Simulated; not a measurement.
# One shape, several levels: SiH3Br (SMILES [SiH3]Br)

Wanted: a comparison of 6 runs (UHF/STO-3G, PBE0/STO-3G, wB97M-V/STO-3G, MP2/STO-3G, CCSDT/STO-3G, FCI/STO-3G) of SiH3Br. 

The calculation is run with an electronic-structure code.

56 further runs of the same task are left out: 6 that didn't finish, 50 set aside as unsound or not needed.

**What is known from experiment.**

All values here refer to gaseous SiH₃Br and are taken from reference compilations.

Microwave spectroscopy gives the Si–Br bond length. One compilation lists 2.210 Å [4]; another lists 2.209 Å [3], an old value that is labelled as an equilibrium length but is probably an effective one. An effective length includes zero-point motion and would normally exceed the minimum-energy distance by a few thousandths of an ångström, more than the difference between the two entries.

Four of the molecule's six fundamentals, all from vibrational spectroscopy, are given here. The two Si–H stretches nearly coincide, with the symmetric ν₁ (a₁) at 2200 cm⁻¹ and the degenerate ν₄ (e) at 2196 cm⁻¹ [2]. The symmetric SiH₃ deformation ν₂ (a₁) lies at 930 cm⁻¹, and the Si–Br stretch ν₃ (a₁) at 430 cm⁻¹ [2]. These are observed transitions, not harmonic frequencies. Anharmonicity matters most for the Si–H stretches, whose harmonic wavenumbers lie higher by roughly 80 cm⁻¹, far more than the separation of ν₁ and ν₄.

Gas-phase measurement of the electric dipole moment gives a total of 1.33 ± 0.03 D [1].

Photoelectron spectroscopy of the gas gives a Si 2p binding energy of 108.0 eV [5], quoted as one energy for the 2p level as a whole.

Sources

[1] a printed reference work, on gas-phase electric dipole moments of inorganic molecules
[2] a printed reference work, on vibrational frequencies of small polyatomic molecules
[3] a printed reference work, on microwave rotational spectra and molecular bond lengths
[4] a printed reference work, on gas-phase molecular structures of inorganic molecules
[5] a printed reference work, on core-level binding energies from photoelectron spectroscopy

This is context; the session makes no direct comparison.

**1. Starting point**

The species is SiH3Br (5 atoms), meant as a singlet with charge 0. As SMILES, `[SiH3]Br`. The H3–Si1 distance was set to 1.851 Å, away from the relaxed value.

Bond lengths: Si1–Br2 2.219 Å, Si1–H4 1.481 Å, Si1–H5 1.481 Å. Angles: Br2–Si1–H4 108.4°, Br2–Si1–H5 108.4°, H4–Si1–H5 110.5°. A long bond or contact: Si1–H3 1.851 Å.

**2. The energy at UHF/STO-3G (run 1)**

in.yaml reads:

```yaml
crystal:
  periodic: [false, false, false]
  atoms:
    - {symbol: Si, position_ang: [0.081852, 0.096416, -0.330974]}
    - {symbol: Br, position_ang: [2.082292, -0.664814, 0.255496]}
    - {symbol: H, position_ang: [-1.064550, -0.105170, 1.107850]}
    - {symbol: H, position_ang: [-0.396278, -0.691034, -1.490024]}
    - {symbol: H, position_ang: [0.213762, 1.525876, -0.693364]}
basis:
  gaussian: {orbitals: STO-3G}
magnetization: {spin_polarized: true}
hamiltonian: {xc: hf}
accuracy: high
```

Command:

```
dft run in.yaml --threads 1 --pin off --max-ram 3480MiB --events-out events.jsonl --progress --plain --runs-dir runs
```

The log of the run:

```text
Warning: RAYON_NUM_THREADS=1 ignored (pool sized by the plan → 1); use --threads N
Functional definition: HF
  name "HF"
  exchange = exact_x
  correlation = 0
440 factors; integrals over basis functions are off by at most 1.7e-8 eV
mean field evaluation 1: about -77061.1866 eV, gradient 1.0e1 eV
mean field evaluation 2: about -77061.1987 eV, gradient 1.0e1 eV
mean field evaluation 4: about -77062.3974 eV, gradient 4.6e-1 eV
mean field evaluation 8: about -77062.3998 eV, gradient 2.0e-6 eV
mean field evaluation 16: about -77062.3117 eV, gradient 8.9e-1 eV
mean field evaluation 32: about -77062.3501 eV, gradient 2.2e0 eV
mean field -77062.39982200 eV, -2831.9909586877 hartree, gradient 4.3e-8 eV, S^2 0.000000; 0 other end points of the search recorded, 0 dependent functions left out
reference -77062.39982200 eV, -2831.9909586877 hartree; 26, 26 occupied and 4, 4 virtual orbitals, 440 factors
Total energy: -77062.39982200 eV, -2831.9909586877 hartree
```

It took 0.34 s on 1 thread of Arm Neoverse V1, shared host.

**3. The energy at PBE0/STO-3G (run 2)**

molecule.yaml reads:

```yaml
crystal:
  periodic: [false, false, false]
  atoms:
    - symbol: Si
      position_ang: [0.081852, 0.096416, -0.330974]
    - symbol: Br
      position_ang: [2.082292, -0.664814, 0.255496]
    - symbol: H
      position_ang: [-1.064550, -0.105170, 1.107850]
    - symbol: H
      position_ang: [-0.396278, -0.691034, -1.490024]
    - symbol: H
      position_ang: [0.213762, 1.525876, -0.693364]
basis:
  gaussian:
    orbitals: STO-3G
hamiltonian:
  xc: {name: PBE0}
accuracy: high
```

Command:

```
dft run molecule.yaml --threads 1 --pin off --max-ram 3480MiB --events-out events.jsonl --progress --plain --runs-dir runs
```

The log of the run:

```text
Warning: RAYON_NUM_THREADS=1 ignored (pool sized by the plan → 1); use --threads N
Functional definition: PBE0
  name "PBE0"
  parameter a = 0.25
  parameter kappa = 0.804
  parameter beta = 0.06672455060314922
  exchange = (1 - a)*pbe_x(kappa = kappa, mu = beta*pi^2/3) + a*exact_x
  correlation = pbe_c(beta = beta)
440 factors; integrals over basis functions are off by at most 1.7e-8 eV
mean field evaluation 1: about -77104.1569 eV, gradient 1.9e1 eV
mean field evaluation 2: about -77104.4916 eV, gradient 1.7e1 eV
mean field evaluation 4: about -77105.7796 eV, gradient 1.5e-1 eV
mean field evaluation 8: about -77105.7299 eV, gradient 2.3e-4 eV
mean field -77105.72993917 eV, -2833.5833111236 hartree, gradient 2.4e-8 eV, S^2 0.000000; 0 other end points of the search recorded, 0 dependent functions left out
reference -77105.72994050 eV, -2833.5833111724 hartree; 26, 26 occupied and 4, 4 virtual orbitals, 440 factors
Total energy: -77105.72994050 eV, -2833.5833111724 hartree
```

It took 1.5 s on 1 thread of Arm Neoverse V1, shared host; peak memory 0.1 GiB.

Run 3 isn't shown in full; the table further down has it.

**4. A single-point energy at MP2/STO-3G (run 4)**

run.yaml reads:

```yaml
crystal:
  periodic: [false, false, false]
  atoms:
    - {symbol: Si, position_ang: [0.081852, 0.096416, -0.330974]}
    - {symbol: Br, position_ang: [2.082292, -0.664814, 0.255496]}
    - {symbol: H, position_ang: [-1.064550, -0.105170, 1.107850]}
    - {symbol: H, position_ang: [-0.396278, -0.691034, -1.490024]}
    - {symbol: H, position_ang: [0.213762, 1.525876, -0.693364]}
basis:
  gaussian:
    orbitals: STO-3G
correlation:
  method: mp2
  frozen_orbitals: {Br: 9, H: 0, Si: 5}
accuracy: high
```

Command:

```
dft run run.yaml --threads 1 --pin off --max-ram 3480MiB --events-out events.jsonl --progress --plain --runs-dir runs
```

The log of the run:

```text
Warning: RAYON_NUM_THREADS=1 ignored (pool sized by the plan → 1); use --threads N
Functional definition: HF
  name "HF"
  exchange = exact_x
  correlation = 0
440 factors; integrals over basis functions are off by at most 1.7e-8 eV
mean field evaluation 1: about -77061.1866 eV, gradient 1.5e1 eV
mean field evaluation 2: about -77061.1987 eV, gradient 1.5e1 eV
mean field evaluation 4: about -77062.3974 eV, gradient 6.5e-1 eV
mean field evaluation 8: about -77062.3998 eV, gradient 2.1e-6 eV
mean field -77062.39982200 eV, -2831.9909586877 hartree, gradient 6.1e-8 eV, S^2 0.000000; 0 other end points of the search recorded, 0 dependent functions left out
14 core orbitals not correlated: weight in the atoms' cores, before any rotation towards them, 1.000 or more for the frozen orbitals, at most 0.000 for the correlated occupied ones
reference -77062.39982200 eV, -2831.9909586877 hartree; 12, 12 occupied and 4, 4 virtual orbitals, 440 factors
second order -1.49742649 eV of doubles, -0.00000000 eV of singles
Total energy: -77063.89724849 eV, -2832.0459880962 hartree
```

Wall time 0.24 s (1 thread of Arm Neoverse V1, shared host).

Run 5 isn't shown in full; the table further down has it.

**5. The energy at FCI/STO-3G (run 6)**

job.yaml reads:

```yaml
crystal:
  periodic: [false, false, false]
  atoms:
    - symbol: Si
      position_ang: [0.081852, 0.096416, -0.330974]
    - symbol: Br
      position_ang: [2.082292, -0.664814, 0.255496]
    - symbol: H
      position_ang: [-1.064550, -0.105170, 1.107850]
    - symbol: H
      position_ang: [-0.396278, -0.691034, -1.490024]
    - symbol: H
      position_ang: [0.213762, 1.525876, -0.693364]
basis:
  gaussian:
    orbitals: STO-3G
correlation:
  method: fci
  frozen_orbitals: {Br: 9, H: 0, Si: 5}
accuracy: high
```

Command:

```
dft run job.yaml --threads 1 --pin off --max-ram 3480MiB --events-out events.jsonl --progress --plain --runs-dir runs
```

The log of the run:

```text
Warning: RAYON_NUM_THREADS=1 ignored (pool sized by the plan → 1); use --threads N
Functional definition: HF
  name "HF"
  exchange = exact_x
  correlation = 0
440 factors; integrals over basis functions are off by at most 1.7e-8 eV
mean field evaluation 1: about -77061.1866 eV, gradient 1.5e1 eV
mean field evaluation 2: about -77061.1987 eV, gradient 1.5e1 eV
mean field evaluation 4: about -77062.3974 eV, gradient 6.5e-1 eV
mean field evaluation 8: about -77062.3998 eV, gradient 2.1e-6 eV
mean field -77062.39982200 eV, -2831.9909586877 hartree, gradient 6.1e-8 eV, S^2 0.000000; 0 other end points of the search recorded, 0 dependent functions left out
14 core orbitals not correlated: weight in the atoms' cores, before any rotation towards them, 1.000 or more for the frozen orbitals, at most 0.000 for the correlated occupied ones
reference -77062.39982200 eV, -2831.9909586877 hartree; 12, 12 occupied and 4, 4 virtual orbitals, 440 factors
state -77064.68207241 eV, -2832.0748298434 hartree
Total energy: -77064.68207241 eV, -2832.0748298434 hartree
```

Wall time 5.1 s (1 thread of Arm Neoverse V1, shared host); peak memory 0.21 GiB.

**6. All runs side by side**

| run | level | frozen core orbitals | energy (Eh) | wall time |
| --- | --- | --- | --- | --- |
| 1 | UHF/STO-3G | – | -2831.990959 | 0.34 s |
| 2 | PBE0/STO-3G | – | -2833.583311 | 1.5 s |
| 3 | wB97M-V/STO-3G | – | -2834.036281 | 23 s |
| 4 | MP2/STO-3G | 14 | -2832.045988 | 0.24 s |
| 5 | CCSDT/STO-3G | 14 | -2832.074802 | 0.88 s |
| 6 | FCI/STO-3G | 14 | -2832.074830 | 5.1 s |

**7. Outcome**

```
                                           quantity           value
                                run 6: total energy  -2832.07483 Eh
run 6: correlation energy (14 core orbitals frozen)       -83.9 mEh
```

In words: Against full CI in this basis: UHF +83.9 mEh; MP2 +28.8 mEh; CCSDT +0.0 mEh. Totals of different functionals can't be ranked against each other. In runs 1, 2, 3, 4, 5, 6 the basis is minimal, so the values are rough. All runs together took 31 s, the longest 23 s.
